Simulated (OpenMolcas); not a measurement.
# Na2 (SMILES [Na][Na]): TPSS0/ANO-L-VDZ (RICD fitting, population LoProp)

What is the energy change on altering one bond length of Na2 at TPSS0/ANO-L-VDZ (RICD fitting, population LoProp)? 

The results are computed with OpenMolcas 26.06.

5 further runs of the same task are left out: 5 set aside as unsound or not needed.

**What is known from experiment.**

The values below are for gas-phase disodium and come from reference works.

The adiabatic ionisation energy from ZEKE spectroscopy is 39477.9 ± 1 cm⁻¹ [1]. First ionisation energies of 4.894 ± 0.003 eV [3] and 472 kJ/mol [2] agree with it within their precision. The ZEKE value connects the lowest vibrational levels of molecule and ion. Because the ion has the softer bond, it lies roughly 20 cm⁻¹ below the difference between the two potential minima. A vertical ionisation energy, computed at the neutral geometry, is a different quantity and comes out higher, since the bond lengthens markedly on ionisation.

The equilibrium bond length is 3.0789 Å from UV spectroscopy [6], and another compilation gives 3.08 Å [4]. An old compilation from 1935 has 3.07 Å, from band spectra [5]. These distances refer to the minimum of the potential curve and can be compared directly with an optimised geometry.

The harmonic stretching constant is given as 159.1 cm⁻¹ [4] and, in a 1950 compilation, as 159.23 cm⁻¹ [8]. Both compare with a computed harmonic frequency, not with the observed fundamental.

The spectroscopic dissociation energy from the ground vibrational level, D₀, is 5943 cm⁻¹ [7]. A calculated well depth should exceed it by the zero-point energy, about 80 cm⁻¹. A value of 0.731 eV [4] is lower than this D₀ by about 0.006 eV. The compiled 75 kJ/mol [2] is doubtful as a benchmark, being higher than even the well depth implied by the spectroscopic value.

The average ground-state polarizability is listed as 30 × 10⁻²⁴ cm³ [9]. This is an old value and too low; the usual one is near 40 × 10⁻²⁴ cm³.

Sources

[1] a printed reference work, on ZEKE spectroscopy and molecular ionization potentials
[2] a printed reference work, on bond dissociation and ionization energies of small molecules
[3] a printed reference work, on ionisation energies of gas-phase atoms and small molecules
[4] a printed reference work, on atomic polarizabilities and spectroscopic constants of diatomic molecules
[5] a printed reference work, on interatomic potentials and constants of diatomic molecules
[6] a printed reference work, on gas-phase molecular structures of inorganic molecules
[7] a printed reference work, on spectroscopic constants of ground-state diatomic molecules
[8] a printed reference work, on vibrational spectra and constants of diatomic molecules
[9] a printed reference work, on average electric dipole polarizabilities of molecules

The runs below aren't set against these values.

## 1. The structure to begin with

Na2 has 2 atoms, charge 0, and is taken as a singlet. SMILES: `[Na][Na]`. The shape comes from GFN2-xTB, which is rough for such elements, and wasn't checked as a minimum.

Bond lengths: Na1–Na2 2.737 Å.

## 2. The charge distribution at TPSS0/ANO-L-VDZ (RICD fitting, population LoProp)

Input file mol.xyz:

```xyz
2

Na     0.000000     0.000000     0.000000
Na     0.000000     0.000000     2.736820
```

Input file job.input:

```
&GATEWAY
Coord
mol.xyz
Basis
ANO-L-VDZ
Group
NoSym
RICD
&SEWARD
&SCF
KSDFT
HYB_MGGA_XC_TPSS0
PrOrbitals
0
&LOPROP
NoField
&LOCALISATION
Pipek-Mezey
```

Started as:

```bash
export MOLCAS_MEM=1860
pymolcas job.input > job.log
```

Output:

```text
--- Start Module: gateway ---
[...]
--- Stop Module: gateway /rc=_RC_ALL_IS_WELL_ ---
[...]
      Basis functions           26
[...]
       Convergence after   7 Iterations
[...]
::    Total KS-DFT energy                            -324.5785070043
[...]
      Total spin, S                                     0.0000000000
[...]
      Total electronic charge=   22.000000
      Total            charge=   -0.000000
[...]
      Dipole Moment (debye):
      Origin of the operator (angstrom)=    0.0000    0.0000    1.3684
                   X= -5.0827E-15               Y=  4.3262E-15               Z= -7.0252E-13           Total=  7.0255E-13
      Quadrupole Moment (debye*angstrom):
[...]
--- Start Module: loprop ---
[...]
--- Stop Module: loprop /rc=_RC_ALL_IS_WELL_ ---
--- Start Module: localisation ---
[...]
--- Stop Module: localisation /rc=_RC_ALL_IS_WELL_ ---
[...]
```

It took 2.4 s on 1 thread of Arm Neoverse V2, shared host; peak memory 0.17 GiB.

Atomic charges (e):

```tsv
atom	Mulliken	program's own
Na1	+0.000	-0.000
Na2	-0.000	-0.000
```

## 3. The distorted shape

Input file mol.xyz:

```xyz
2

Na     0.000000     0.000000    -0.684180
Na     0.000000     0.000000     2.736820
```

Input file job.inp:

```
* Na2 Kohn-Sham DFT
>>> EXPORT MOLCAS_PRINT=2

&gateway
  coord=mol.xyz
  basis=ANO-L-VDZ
  group=NoSym
  ricd

&seward

&scf
  ksdft=HYB_MGGA_XC_TPSS0
  prorbitals=0

&loprop
  nofield

&localisation
  pipek-mezey
```

Started as:

```bash
export MOLCAS_MEM=1860
pymolcas job.inp > job.log
```

Output:

```text
--- Start Module: gateway ---
[...]
--- Stop Module: gateway /rc=_RC_ALL_IS_WELL_ ---
[...]
      Basis functions           26
[...]
       Convergence after   7 Iterations
[...]
::    Total KS-DFT energy                            -324.5809940713
[...]
      Total spin, S                                     0.0000000000
[...]
      Total electronic charge=   22.000000
      Total            charge=   -0.000000
[...]
      Dipole Moment (debye):
      Origin of the operator (angstrom)=    0.0000    0.0000    1.0263
                   X= -2.4545E-16               Y= -1.0455E-15               Z=  4.2946E-14           Total=  4.2959E-14
      Quadrupole Moment (debye*angstrom):
[...]
--- Start Module: loprop ---
[...]
--- Stop Module: loprop /rc=_RC_ALL_IS_WELL_ ---
--- Start Module: localisation ---
[...]
--- Stop Module: localisation /rc=_RC_ALL_IS_WELL_ ---
[...]
```

Run time: 2.4 s. Hardware: 1 thread of Arm Neoverse V2, shared host; peak memory 0.17 GiB.

Atomic charges (e):

```tsv
atom	Mulliken	program's own
Na1	+0.000	-0.000
Na2	-0.000	-0.000
```

## 4. Summary of results

At TPSS0/ANO-L-VDZ (RICD fitting, population LoProp):

| quantity | value |
| --- | --- |
| first shape: total energy | -324.57851 Eh |
| first shape: dipole moment | 0.00 D |
| first shape: HOMO energy | -3.69 eV |
| first shape: LUMO energy | -1.13 eV |
| first shape: HOMO–LUMO gap | 2.57 eV |
| distorted shape: total energy | -324.58099 Eh |
| distorted shape: dipole moment | 0.00 D |
| distorted shape: HOMO energy | -3.48 eV |
| distorted shape: LUMO energy | -1.36 eV |
| distorted shape: HOMO–LUMO gap | 2.12 eV |
| energy change with the Na1–Na2 bond stretched from 2.737 to 3.421 Å | -0.068 eV |

In words: With the Na1–Na2 bond stretched from 2.737 to 3.421 Å the energy falls by 0.07 eV (6.5 kJ/mol). The first shape isn't relaxed at this level, so the change isn't measured from a minimum.
